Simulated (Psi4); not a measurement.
# GaCl (SMILES [Cl][Ga]): a chain of runs

We compute a geometry optimisation (B3LYP-D3(BJ)/cc-pVDZ), then vibrational wavenumbers, then the energy (CCSD(T)/cc-pVDZ), then the vertical excitations (TDA-B3LYP/cc-pVDZ) of GaCl. 

The calculation is run with Psi4 1.11.

**Experimental background.**

Q: How long is the bond?
A: Electronic spectroscopy of the gaseous diatomic gives an equilibrium length r_e of 2.2017 Å for ⁶⁹Ga³⁵Cl in its ¹Σ ground state, as compiled in a reference work [1].

Q: What is the vibrational frequency?
A: The compiled harmonic wavenumber ω_e is 365.3 cm⁻¹ for the same isotopologue and state, also from electronic spectroscopy [1]. It is the harmonic constant, not the observed fundamental.

Q: How strong is the bond?
A: The compiled dissociation energy D₀ of ⁶⁹Ga³⁵Cl is 475 kJ/mol [1]. An older compilation gives 4.9 eV [2], which is the same within rounding. A well depth calculated without spin-orbit coupling should lie above D₀ by roughly 12 kJ/mol, about 2 from zero-point energy and 10 from the spin-orbit lowering of the separated atoms.

Q: Where does the molecule absorb in the ultraviolet?
A: Molecular absorption spectrometry of the gas uses a band at 248.2 nm [2].

Q: What are the nuclear quadrupole couplings?
A: For gallium, a compiled microwave value of e²Qq is −84.7 MHz [3]; a second compilation lists the same magnitude, without the sign, for ⁶⁹Ga [4]. It is an old value and outdated: later work gives a larger magnitude, roughly 92 MHz. For chlorine, the compiled microwave value is −20 MHz [3], also old and doubtful, since later work gives a smaller magnitude.

Sources

[1] a printed reference work, on Group 13 diatomic hydrides and halides
[2] a printed reference work, on molecular absorption spectrometry of diatomic metal halides
[3] a printed reference work, on nuclear quadrupole coupling in group III compounds
[4] a printed reference work, on nuclear quadrupole resonance data for metal compounds

This is context; the session makes no direct comparison.

## Step 1: The system as given

GaCl: 2 atoms, total charge 0, spin state singlet. SMILES: `[Cl][Ga]`. Geometry: relaxed at PBE0-D4/def2-TZVP. The run starts from this shape.

Bond lengths: Cl1–Ga2 2.216 Å.

## Step 2: A structure relaxation at B3LYP-D3(BJ)/cc-pVDZ (density fitting with def2-universal-jkfit) (run 1)

clga.xyz reads:

```xyz
2
ClGa
Cl     0.000000     0.000000    -0.023560
Ga     0.000000     0.000000     2.192160
```

run.py reads:

```python
import psi4

psi4.set_memory(1600000000)
psi4.set_num_threads(1)
psi4.set_output_file('output.dat', False)

with open('clga.xyz') as f:
    atoms = ''.join(f.readlines()[2:])
mol = psi4.geometry('0 1\n' + atoms + '')

psi4.set_options({
    'basis': 'cc-pVDZ',
    'geom_maxiter': 60,
    'df_basis_scf': 'def2-universal-jkfit',
})

e, wfn = psi4.optimize('b3lyp-d3bj', return_wfn=True)
print(f'total energy {e:.8f} hartree = {e * 27.211386:.5f} eV')
print(mol.to_string(dtype='xyz', units='Angstrom'))
```

The run is started by

```
$ python run.py
```

output.dat:

```text
[...]
  Running in c2v symmetry.
[...]
  Nuclear repulsion =  125.862649623187977
[...]
  Multiplicity = 1
[...]
  Nalpha       = 24
  Nbeta        = 24
[...]
    Number of basis functions: 45
[...]
   @DF-RKS iter   1: -2384.60435133945566   -3.51003e+00   3.45479e-02 DIIS/ADIIS
[...]
   @DF-RKS iter   6: -2385.16333213833741   -4.54747e-13   2.70072e-09 DIIS
[...]
  @DF-RKS Final Energy: -2385.16333213833741
   => Energetics <=
    Nuclear Repulsion Energy =            123.5145910616180203
    One-Electron Energy =               -3565.3417002162204881
    Two-Electron Energy =                1139.8095374233580515
    DFT Exchange-Correlation Energy =     -83.1430072663817299
    Empirical Dispersion Energy =          -0.0027531407114042
    VV10 Nonlocal Energy =                  0.0000000000000000
    Total Energy =                      -2385.1633321383374096
[...]
 Multipole Moments:
 ------------------------------------------------------------------------------------
     Multipole            Electronic (a.u.)      Nuclear  (a.u.)        Total (a.u.)
 ------------------------------------------------------------------------------------
 L = 1.  Multiply by 2.5417464519 to convert [e a0] to [Debye]
 Dipole X            :          0.0000000            0.0000000            0.0000000
 Dipole Y            :          0.0000000            0.0000000            0.0000000
 Dipole Z            :          4.6197392           -3.6016480            1.0180912
 Magnitude           :                                                    1.0180912
[...]
  -Total Gradient:
     Atom            X                  Y                   Z
    ------   -----------------  -----------------  -----------------
       1       -0.000000000000     0.000000000000     0.000058152995
       2        0.000000000000     0.000000000000     0.000017102347
[...]
```

Standard output:

```text
Optimizer: Optimization complete!
total energy -2385.16333214 hartree = -64903.60010 eV
2
0 1 ClGa
Cl                    0.000000000000     0.000000000000    -1.497895867958
Ga                    0.000000000000     0.000000000000     0.759945797761
```

It took 11 s on 1 thread of Intel Xeon 6975P-C (Granite Rapids), shared host; peak memory 0.42 GiB.

The path in brief:

```
step  energy from the first frame kept (eV)  largest force (eV/Å)
   0                                 0.0000                0.4872
   1                                -0.0088                0.1637
   2                                -0.0099                0.0148
   3                                -0.0099                0.0030
```

After the run. Bond lengths: Cl1–Ga2 2.258 Å.

## Step 3: Vibrational wavenumbers at B3LYP-D3(BJ)/cc-pVDZ (density fitting with def2-universal-jkfit) (run 2)

job.py reads:

```python
import psi4

psi4.set_memory(1600000000)
psi4.set_num_threads(1)
psi4.core.set_output_file('psi4.out', False)

mol = psi4.geometry("""
0 1
Cl     0.000000     0.000000    -0.051504
Ga     0.000000     0.000000     2.206337
""")

psi4.set_options({
    'basis': 'cc-pVDZ',
    't': 298.15,
    'rotational_symmetry_number': 1,
    'df_basis_scf': 'def2-universal-jkfit',
})

e_tot = psi4.frequency("B3LYP-D3BJ2B")
print(f'B3LYP-D3BJ2B energy: {e_tot:.10f} Eh')
```

The run is started by

```
$ python job.py
```

psi4.out:

```text
[...]
  Running in c2v symmetry.
[...]
  Nuclear repulsion =  123.514627479565675
[...]
  Multiplicity = 1
[...]
  Nalpha       = 24
  Nbeta        = 24
[...]
    Number of basis functions: 45
[...]
   @DF-RKS iter   1: -2384.62330161124100   -3.56635e+00   3.40234e-02 DIIS/ADIIS
[...]
  Running in cs symmetry.
[...]
   @DF-RKS iter  10: -2385.16333213843882   -1.54614e-11   4.89488e-09 DIIS
[...]
  @DF-RKS Final Energy: -2385.16333213843882
   => Energetics <=
    Nuclear Repulsion Energy =            123.5146238238330767
    One-Electron Energy =               -3565.3417613371902917
    Two-Electron Energy =                1139.8095656321252136
    DFT Exchange-Correlation Energy =     -83.1430071164363369
    Empirical Dispersion Energy =          -0.0027531407702718
    VV10 Nonlocal Energy =                  0.0000000000000000
    Total Energy =                      -2385.1633321384388182
[...]
  -Total Gradient:
     Atom            X                  Y                   Z
    ------   -----------------  -----------------  -----------------
       1        0.000000000000     0.000000014176     0.000058266706
       2        0.000000000000     0.000000004133     0.000016988665
[...]
  ==> Harmonic Vibrational Analysis <==
[...]
  Freq [cm^-1]                 351.7852
[...]
  IR activ [km/mol]            86.0207
[...]
  Total E_0, Enthalpy at 0 [K]                                                        -2385.16253071 [Eh]
[...]
  Total H, Enthalpy at  298.15 [K]                                                    -2385.15886675 [Eh]
[...]
  Total G, Gibbs energy at  298.15 [K]                                                -2385.18616212 [Eh]
[...]
```

The script printed:

```text
Warning: used thermodynamics relations inappropriate for low-frequency modes: ['351.7852']
B3LYP-D3BJ2B energy: -2385.1633321404 Eh
```

Run time: 14 s. Hardware: 1 thread of Intel Xeon 6975P-C (Granite Rapids), shared host; peak memory 0.43 GiB.

## Step 4: The energy at CCSD(T)/cc-pVDZ (run 3)

calc.in reads:

```
memory 1600 MB

molecule {
  Cl
  Ga 1 2.257841
  units angstrom
}

set basis cc-pVDZ
set reference rhf
set scf_type pk
set freeze_core true

result, w = energy('ccsd(t)', return_wfn=True)
```

The run is started by

```
$ psi4 -i calc.in -o calc.out -n 1
```

calc.out:

```text
[...]
  Running in c2v symmetry.
[...]
  Nuclear repulsion =  123.514627479565647
[...]
  Multiplicity = 1
[...]
  Nalpha       = 24
  Nbeta        = 24
[...]
    Number of basis functions: 45
[...]
   @RHF iter   1: -2382.32885890852822   -4.70680e+00   3.30938e-02 DIIS/ADIIS
[...]
   @RHF iter  11: -2382.79336804661989   -1.81899e-12   2.84171e-09 DIIS
[...]
  @RHF Final Energy: -2382.79336804661989
   => Energetics <=
    Nuclear Repulsion Energy =            123.5146274795656467
    One-Electron Energy =               -3566.0759955381454347
    Two-Electron Energy =                1059.7680000119596571
    Total Energy =                      -2382.7933680466203441
[...]
 Multipole Moments:
 ------------------------------------------------------------------------------------
     Multipole            Electronic (a.u.)      Nuclear  (a.u.)        Total (a.u.)
 ------------------------------------------------------------------------------------
 L = 1.  Multiply by 2.5417464519 to convert [e a0] to [Debye]
 Dipole X            :          0.0000000            0.0000000            0.0000000
 Dipole Y            :          0.0000000            0.0000000            0.0000000
 Dipole Z            :          4.7232450           -3.6016469            1.1215981
 Magnitude           :                                                    1.1215981
[...]
      * MP2 total energy                      = -2382.985857936957018
[...]
      * CCSD total energy                     = -2383.009052024966422
[...]
      * CCSD(T) total energy                  = -2383.014929754468994
[...]
```

Wall time 11 s (1 thread of Intel Xeon 6975P-C (Granite Rapids), shared host); peak memory 0.42 GiB.

## Step 5: The vertical excitations at TDA-B3LYP/cc-pVDZ (density fitting with def2-universal-jkfit, save jk yes) (run 4)

clga.py reads:

```python
import psi4

psi4.set_memory('1600 MB')
psi4.set_num_threads(1)
psi4.set_output_file('psi4.out', False)

m = psi4.geometry("""
Cl     0.000000     0.000000    -0.051504
Ga     0.000000     0.000000     2.206337
units angstrom
""")

psi4.set_options({
    'basis': 'cc-pVDZ',
    'reference': 'rks',
    'save_jk': True,
    'df_basis_scf': 'def2-universal-jkfit',
})

from psi4.driver.procrouting.response.scf_response import tdscf_excitations
result, w = psi4.energy('b3lyp', return_wfn=True)
states = tdscf_excitations(w, states=4, tda=True)
for k, s in enumerate(states, 1):
    print(f"root {k}: {s['EXCITATION ENERGY'] * 27.211386:.4f} eV  f = {s['OSCILLATOR STRENGTH (LEN)']:.4f}  {s['SYMMETRY']}")
print(f'total energy {result:.8f} hartree = {result * 27.211386:.5f} eV')
for k, v in sorted(psi4.core.scalar_variables().items()):
    print(f'{k:45s} {v:18.10f}')
```

The run is started by

```
$ python clga.py
```

psi4.out:

```text
[...]
  Running in c2v symmetry.
[...]
  Nuclear repulsion =  123.514627479565675
[...]
  Multiplicity = 1
[...]
  Nalpha       = 24
  Nbeta        = 24
[...]
    Number of basis functions: 45
[...]
   @DF-RKS iter   1: -2384.62054846943602   -3.56635e+00   3.40234e-02 DIIS/ADIIS
[...]
   @DF-RKS iter   8: -2385.16057899803081   -3.44671e-08   9.20825e-07 DIIS
[...]
  @DF-RKS Final Energy: -2385.16057899803081
   => Energetics <=
    Nuclear Repulsion Energy =            123.5146274795656751
    One-Electron Energy =               -3565.3417023174574751
    Two-Electron Energy =                1139.8095074194604877
    DFT Exchange-Correlation Energy =     -83.1430115795997153
    Empirical Dispersion Energy =           0.0000000000000000
    VV10 Nonlocal Energy =                  0.0000000000000000
    Total Energy =                      -2385.1605789980308145
[...]
 Multipole Moments:
 ------------------------------------------------------------------------------------
     Multipole            Electronic (a.u.)      Nuclear  (a.u.)        Total (a.u.)
 ------------------------------------------------------------------------------------
 L = 1.  Multiply by 2.5417464519 to convert [e a0] to [Debye]
 Dipole X            :          0.0000000            0.0000000            0.0000000
 Dipole Y            :          0.0000000            0.0000000            0.0000000
 Dipole Z            :          4.6197646           -3.6016469            1.0181177
 Magnitude           :                                                    1.0181177
[...]
                                    Excitation Energy         Total Energy        Oscillator Strength             Rotatory Strength
[...]
Excited State    1 (1 B2):   0.18026 au   252.77 nm f = 0.1112
[...]
Excited State    2 (1 B1):   0.18026 au   252.77 nm f = 0.1112
[...]
```

On the terminal:

```text
root 1: 4.9051 eV  f = 0.1112  B2
root 2: 4.9051 eV  f = 0.1112  B1
root 3: 5.2203 eV  f = 0.0000  A2
root 4: 5.3004 eV  f = 0.0000  A1
total energy -2385.16057900 hartree = -64903.52519 eV
CURRENT ENERGY                                  -2385.1605789980
CURRENT REFERENCE ENERGY                        -2385.1605789980
DD SOLVATION ENERGY                                 0.0000000000
DFT FUNCTIONAL TOTAL ENERGY                     -2385.1605789980
DFT TOTAL ENERGY                                -2385.1605789980
DFT VV10 ENERGY                                     0.0000000000
DFT XC ENERGY                                     -83.1430115796
GRID ELECTRONS ALPHA                               24.0000048260
GRID ELECTRONS BETA                                24.0000048260
GRID ELECTRONS TOTAL                               48.0000096519
NUCLEAR REPULSION ENERGY                          123.5146274796
ONE-ELECTRON ENERGY                             -3565.3417023175
PCM POLARIZATION ENERGY                             0.0000000000
PE ENERGY                                           0.0000000000
SCF ITERATION ENERGY                            -2385.1605789980
SCF ITERATIONS                                      8.0000000000
SCF TOTAL ENERGY                                -2385.1605789980
TWO-ELECTRON ENERGY                              1139.8095074195
XC GRID RADIAL POINTS                              75.0000000000
XC GRID SPHERICAL POINTS                          302.0000000000
XC GRID TOTAL POINTS                            42401.0000000000
```

It took 4.2 s on 1 thread of Intel Xeon 6975P-C (Granite Rapids), shared host; peak memory 0.36 GiB.

The roots found:

```
excited state  energy (eV)  strength  label
            1        4.905    0.1112   B2 1
            2        4.905    0.1112   B1 1
            3        5.220    0.0000   A2 1
            4        5.300    0.0000   A1 1
```

## Step 6: What came out

| quantity | value |
| --- | --- |
| run 1, B3LYP-D3(BJ)/cc-pVDZ: total energy at the end | -2385.16333 Eh |
| run 1, B3LYP-D3(BJ)/cc-pVDZ: dipole moment | 2.59 D |
| run 1, B3LYP-D3(BJ)/cc-pVDZ: HOMO energy | -7.34 eV |
| run 1, B3LYP-D3(BJ)/cc-pVDZ: LUMO energy | -1.92 eV |
| run 1, B3LYP-D3(BJ)/cc-pVDZ: HOMO–LUMO gap | 5.42 eV |
| run 1, B3LYP-D3(BJ)/cc-pVDZ: bond length | 2.258 Å |
| run 1, B3LYP-D3(BJ)/cc-pVDZ: dispersion energy | -7.23 kJ/mol |
| run 2, B3LYP-D3(BJ)/cc-pVDZ: harmonic wavenumber | 352 cm⁻¹ |
| run 2, B3LYP-D3(BJ)/cc-pVDZ: zero-point energy | 2.1 kJ/mol |
| run 2, B3LYP-D3(BJ)/cc-pVDZ: ideal-gas entropy at 298.15 K (symmetry number 1 as used) | 57.4 cal/(mol K) |
| run 3, CCSD(T)/cc-pVDZ: total energy | -2383.01493 Eh |
| run 3, CCSD(T)/cc-pVDZ: HOMO energy (Hartree–Fock orbitals) | -9.64 eV |
| run 3, CCSD(T)/cc-pVDZ: LUMO energy (Hartree–Fock orbitals) | 0.88 eV |
| run 3, CCSD(T)/cc-pVDZ: HOMO–LUMO gap (Hartree–Fock orbitals) | 10.52 eV |
| run 3, CCSD(T)/cc-pVDZ: correlation energy (14 core orbitals frozen) | -221.6 mEh |
| run 3, CCSD(T)/cc-pVDZ: (T) correction | -5.88 mEh |
| run 3, CCSD(T)/cc-pVDZ: T1 diagnostic | 0.011 |
| run 4, TDA-B3LYP/cc-pVDZ: ground-state or mean-field energy | -2385.16058 Eh |
| run 4, TDA-B3LYP/cc-pVDZ: dipole moment (B3LYP Kohn–Sham density) | 2.59 D |
| run 4, TDA-B3LYP/cc-pVDZ: HOMO energy (B3LYP Kohn–Sham orbitals) | -7.34 eV |
| run 4, TDA-B3LYP/cc-pVDZ: LUMO energy (B3LYP Kohn–Sham orbitals) | -1.92 eV |
| run 4, TDA-B3LYP/cc-pVDZ: HOMO–LUMO gap (B3LYP Kohn–Sham orbitals) | 5.42 eV |
| run 4, TDA-B3LYP/cc-pVDZ: lowest excitation energy | 4.91 eV |

The optimisation (run 1, B3LYP-D3(BJ)/cc-pVDZ) took 4 steps and changed the energy by -0.010 eV. The one mode (run 2, B3LYP-D3(BJ)/cc-pVDZ) is real, so the shape is a minimum at this level. The triples (run 3, CCSD(T)/cc-pVDZ) make up 2.7 % of the correlation energy. The brightest of the 4 transitions from the ground state lies at 4.91 eV (253 nm, f = 0.222, degenerate roots summed).
